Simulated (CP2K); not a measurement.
# PBE/cc-pVTZ run of MgF2 (SMILES [F][Mg][F])

Aim: the vertical ionisation energy of MgF2 at PBE/cc-pVTZ, from 2 runs. 

Program for the calculation: CP2K 2026.2.

3 further runs of the same task are left out: 2 that didn't finish, 1 set aside as unsound or not needed.

**Experimental background.**

All the values below are compiled ones from reference works, and they serve as general checks rather than fine tests.

The standard enthalpy of formation of the gas from the elements is given as −723.5 kJ/mol [1]. An older compiled value, −182.9 kcal/mol at 298.15 K [2], is about 40 kJ/mol more negative. The first is the better reference, since it lies close to the modern value of about −174 kcal/mol and the second does not.

The mean Mg–F bond energy is listed as 131.3 kcal/mol [5]. This is half the energy of separating the molecule into atoms, not the energy needed to remove the first fluorine. It is also an old figure, some 8 kcal/mol above what modern thermochemistry gives.

The Mg–F bond length is 177 pm in the isolated molecule [6], an older value from electron diffraction at high temperature. It is suited only to a check to within a few picometres, and thermal motion makes it longer than the calculated equilibrium distance.

Two sets of vibrational frequencies refer to molecules held in a matrix. One, listed for a linear molecule, has the symmetric stretch at 550, the bend at 249 and the antisymmetric stretch at 842 cm⁻¹ [3]. The other, listed for a bent molecule, has 477, 240 and 840 cm⁻¹ [4]. The bent geometry, the 477 cm⁻¹ assignment and the assignment of the bend have all been disputed, so the antisymmetric stretch is the most useful of the three for comparison. Anharmonicity and the interaction with the matrix both tend to place its observed band below the harmonic frequency calculated for the free molecule.

Sources

[1] a printed reference work, on thermodynamic data and electrode potentials of magnesium compounds
[2] a printed reference work, on thermodynamic tables of gaseous halides and elements
[3] a printed reference work, on vibrational frequencies of triatomic metal halide molecules
[4] a printed reference work, on vibrational frequencies of triatomic metal halides
[5] a printed reference work, on polar covalence and bond energies of gaseous halides
[6] a printed reference work, on bonding and geometry of period 3 fluorides

The runs below aren't set against these values.

## Step 1: The molecule

MgF2: 3 atoms, total charge 0, spin state singlet. As SMILES, `[F][Mg][F]`. The coordinates come from a PBE0-D4/def2-TZVP relaxation.

Bond lengths: F1–Mg2 1.746 Å, Mg2–F3 1.746 Å. Angles: F1–Mg2–F3 180.0°.

## Step 2: The energy at PBE/cc-pVTZ

qs.inp reads:

```
&GLOBAL
 PROJECT qs
 RUN_TYPE ENERGY
 PRINT_LEVEL MEDIUM
&END GLOBAL

&FORCE_EVAL
 METHOD QS
 &DFT
  BASIS_SET_FILE_NAME ./cc_pvtz.basis
  POTENTIAL_FILE_NAME POTENTIAL
  CHARGE 0
  MULTIPLICITY 1
  # Quickstep
  &QS
   METHOD GAPW
   EPS_DEFAULT 1.0E-10
  &END QS
  # plane-wave cutoff in Ry
  &MGRID
   CUTOFF 280
   REL_CUTOFF 50
   NGRIDS 4
  &END MGRID
  &POISSON
   PERIODIC NONE
   POISSON_SOLVER MULTIPOLE
  &END POISSON
  # self-consistent field
  &SCF
   SCF_GUESS ATOMIC
   EPS_SCF 1.0E-06
   MAX_SCF 50
   &OT ON
    MINIMIZER DIIS
    PRECONDITIONER FULL_ALL
   &END OT
   &OUTER_SCF
    EPS_SCF 1.0E-06
    MAX_SCF 10
   &END OUTER_SCF
  &END SCF
  &XC
   &XC_FUNCTIONAL
    &GGA_X_PBE
    &END GGA_X_PBE
    &GGA_C_PBE
    &END GGA_C_PBE
   &END XC_FUNCTIONAL
  &END XC
  # extra output
  &PRINT
   &MOMENTS
    PERIODIC F
    REFERENCE COM
    MAX_MOMENT 1
   &END MOMENTS
   &MO_CUBES
    NLUMO 3
    NHOMO -1
    WRITE_CUBE F
   &END MO_CUBES
   &LOWDIN ON
   &END LOWDIN
   &HIRSHFELD OFF
   &END HIRSHFELD
  &END PRINT
 &END DFT
 &SUBSYS
  &CELL
   ABC [angstrom] 12.2 10.9 10.8
   PERIODIC NONE
  &END CELL
  &COORD
   F      4.688850     6.206400     4.703650
   Mg     6.100050     5.450000     5.400050
   F      7.511150     4.693600     6.096350
  &END COORD
  &KIND F
   BASIS_SET cc-pVTZ
   POTENTIAL ALL
   LEBEDEV_GRID 194
   RADIAL_GRID 100
  &END KIND
  &KIND Mg
   BASIS_SET cc-pVTZ
   POTENTIAL ALL
   LEBEDEV_GRID 194
   RADIAL_GRID 100
  &END KIND
 &END SUBSYS
&END FORCE_EVAL
```

The run is started by

```console
OMP_NUM_THREADS=1 cp2k.psmp qs.inp > qs.out
```

Output:

```text
CP2K| version string:                                       CP2K version 2026.2
[...]
 GLOBAL| Method name                                                        CP2K
[...]
 GLOBAL| Run type                                                         ENERGY
[...]
 DFT| Spin restricted Kohn-Sham (RKS) calculation                            RKS
 DFT| Multiplicity                                                             1
[...]
 DFT| Charge                                                                   0
[...]
 FUNCTIONAL| GGA_X_PBE:
[...]
 FUNCTIONAL| GGA_C_PBE:
[...]
 QS| Method:                                                                GAPW
[...]
 QS| Density cutoff [a.u.]:                                                140.0
[...]
 QS| Relative density cutoff [a.u.]:                                        25.0
[...]
                             - Atoms:                                          3
[...]
                             - Spherical basis functions:                     94
[...]
 Number of electrons:                                                         30
[...]
     1 OT DIIS     0.15E+00    1.4     0.40450522      -378.4483340509 -3.78E+02
[...]
    12 OT DIIS     0.15E+00    1.5     0.00000054      -399.6646700138 -1.27E-09
  *** SCF run converged in    12 steps ***
[...]
  Overlap energy of the core charge distribution:               0.00000000000000
  Self energy of the core charge distribution:               -401.69249918789251
  Core Hamiltonian energy:                                    -30.37665593689259
  Hartree energy:                                              44.34147989627414
  Exchange-correlation energy:                                -14.21105240358246
[...]
                     Mulliken Population Analysis
 #  Atom  Element  Kind  Atomic population                           Net charge
       1     F        1          9.410626                             -0.410626
       2     Mg       2         11.178790                              0.821210
       3     F        1          9.410584                             -0.410584
 # Total charge                             30.000000                 -0.000000
[...]
  Dipole moment [Debye]
    X=  0.3192908E-03 Y= -0.4062338E-05 Z=  0.3160137E-03  Total=      0.0004493
[...]
 WARNING : did not converge in ot_eigensolver
 number of iterations          299  exceeded maximum
 current gradient / target gradient   6.3119628090116135E-005  /    1.0000000000000001E-005
[...]
 HOMO - LUMO gap [eV] :    5.715094
 ENERGY| Total FORCE_EVAL ( QS ) energy [hartree]           -399.664670013808859
[...]
```

Wall time 94 s (1 thread of Arm Neoverse V1, shared host); peak memory 0.8 GiB.

## Step 3: The doublet cation, same level

run.inp reads:

```
&GLOBAL
    PROJECT run
    RUN_TYPE ENERGY
    PRINT_LEVEL MEDIUM
&END GLOBAL

&FORCE_EVAL
    METHOD QS
    &DFT
        BASIS_SET_FILE_NAME ./cc_pvtz.basis
        POTENTIAL_FILE_NAME POTENTIAL
        CHARGE 1
        MULTIPLICITY 2
        SPIN_POLARIZED T
        &QS
            METHOD GAPW
            EPS_DEFAULT 1.0E-10
        &END QS
        &MGRID
            CUTOFF 280
            REL_CUTOFF 50
            NGRIDS 4
        &END MGRID
        &POISSON
            PERIODIC NONE
            POISSON_SOLVER MULTIPOLE
        &END POISSON
        &SCF
            SCF_GUESS ATOMIC
            EPS_SCF 1.0E-06
            MAX_SCF 50
            &OT ON
                MINIMIZER DIIS
                PRECONDITIONER FULL_ALL
            &END OT
            &OUTER_SCF
                EPS_SCF 1.0E-06
                MAX_SCF 10
            &END OUTER_SCF
        &END SCF
        &XC
            &XC_FUNCTIONAL
                &GGA_X_PBE
                &END GGA_X_PBE
                &GGA_C_PBE
                &END GGA_C_PBE
            &END XC_FUNCTIONAL
        &END XC
        &PRINT
            &MOMENTS
                PERIODIC F
                REFERENCE COM
                MAX_MOMENT 1
            &END MOMENTS
            &MO_CUBES
                NLUMO 5
                NHOMO -1
                WRITE_CUBE F
            &END MO_CUBES
            &LOWDIN ON
            &END LOWDIN
            &HIRSHFELD OFF
            &END HIRSHFELD
        &END PRINT
    &END DFT
    &SUBSYS
        &CELL
            ABC [angstrom] 12.2 10.9 10.8
            PERIODIC NONE
        &END CELL
        &COORD
            F     -1.414800     0.734800    -0.700800
            Mg    -0.003600    -0.021600    -0.004400
            F      1.407500    -0.778000     0.691900
        &END COORD
        &TOPOLOGY
            &CENTER_COORDINATES
            &END CENTER_COORDINATES
        &END TOPOLOGY
        &KIND F
            BASIS_SET cc-pVTZ
            POTENTIAL ALL
            LEBEDEV_GRID 194
            RADIAL_GRID 100
        &END KIND
        &KIND Mg
            BASIS_SET cc-pVTZ
            POTENTIAL ALL
            LEBEDEV_GRID 194
            RADIAL_GRID 100
        &END KIND
    &END SUBSYS
&END FORCE_EVAL
```

The run is started by

```console
OMP_NUM_THREADS=1 cp2k.psmp run.inp > run.out
```

Output, shortened:

```text
CP2K| version string:                                       CP2K version 2026.2
[...]
 GLOBAL| Method name                                                        CP2K
[...]
 GLOBAL| Run type                                                         ENERGY
[...]
 DFT| Spin unrestricted (spin-polarized) Kohn-Sham calculation               UKS
 DFT| Multiplicity                                                             2
[...]
 DFT| Charge                                                                   1
[...]
 FUNCTIONAL| GGA_X_PBE:
[...]
 FUNCTIONAL| GGA_C_PBE:
[...]
 QS| Method:                                                                GAPW
[...]
 QS| Density cutoff [a.u.]:                                                140.0
[...]
 QS| Relative density cutoff [a.u.]:                                        25.0
[...]
                             - Atoms:                                          3
[...]
                             - Spherical basis functions:                     94
[...]
 Number of electrons:                                                         15
[...]
     1 OT DIIS     0.15E+00    2.7     0.24839128      -369.1178298987 -3.69E+02
[...]
    35 OT DIIS     0.15E+00    2.7     0.00000088      -399.2163794210 -7.98E-10
  *** SCF run converged in    35 steps ***
[...]
  Overlap energy of the core charge distribution:               0.00000000000000
  Self energy of the core charge distribution:               -401.69249918789251
  Core Hamiltonian energy:                                    -30.75594086210999
  Hartree energy:                                              44.77540141014647
  Exchange-correlation energy:                                -13.86935119666399
[...]
                     Mulliken Population Analysis
 #  Atom  Element  Kind  Atomic population (alpha,beta) Net charge  Spin moment
       1     F        1         4.789057     4.284710    -0.073768     0.504347
       2     Mg       2         5.421926     5.430541     1.147533    -0.008616
       3     F        1         4.789017     4.284748    -0.073765     0.504269
 # Total charge and spin       15.000000    14.000000     1.000000     1.000000
[...]
  Dipole moment [Debye]
    X= -0.8845392E-04 Y=  0.2073104E-03 Z=  0.9872343E-04  Total=      0.0002461
[...]
 HOMO - LUMO gap [eV] :    0.052211
 ENERGY| Total FORCE_EVAL ( QS ) energy [hartree]           -399.216379420954866
[...]
```

It took 3.9 min on 1 thread of Arm Neoverse V1, shared host; peak memory 1 GiB.

## Step 4: Results

Level: PBE/cc-pVTZ.

```
                                          quantity          value
                        singlet MgF2: total energy  -399.66467 Eh
                       singlet MgF2: dipole moment         0.00 D
                         singlet MgF2: HOMO energy       -8.09 eV
                         singlet MgF2: LUMO energy       -2.38 eV
                       singlet MgF2: HOMO–LUMO gap        5.72 eV
                      doublet cation: total energy  -399.21638 Eh
doublet cation: HOMO energy (highest over α and β)      -16.43 eV
 doublet cation: LUMO energy (lowest over α and β)      -16.38 eV
                              doublet cation: ⟨S²⟩          0.753
vertical ionisation energy (to the doublet cation)      12.199 eV
```

In words: The vertical ionisation energy comes to 12.20 eV (281 kcal/mol). −ε(HOMO) before ionisation, 8.09 eV, is 4.11 eV below this ionisation energy.
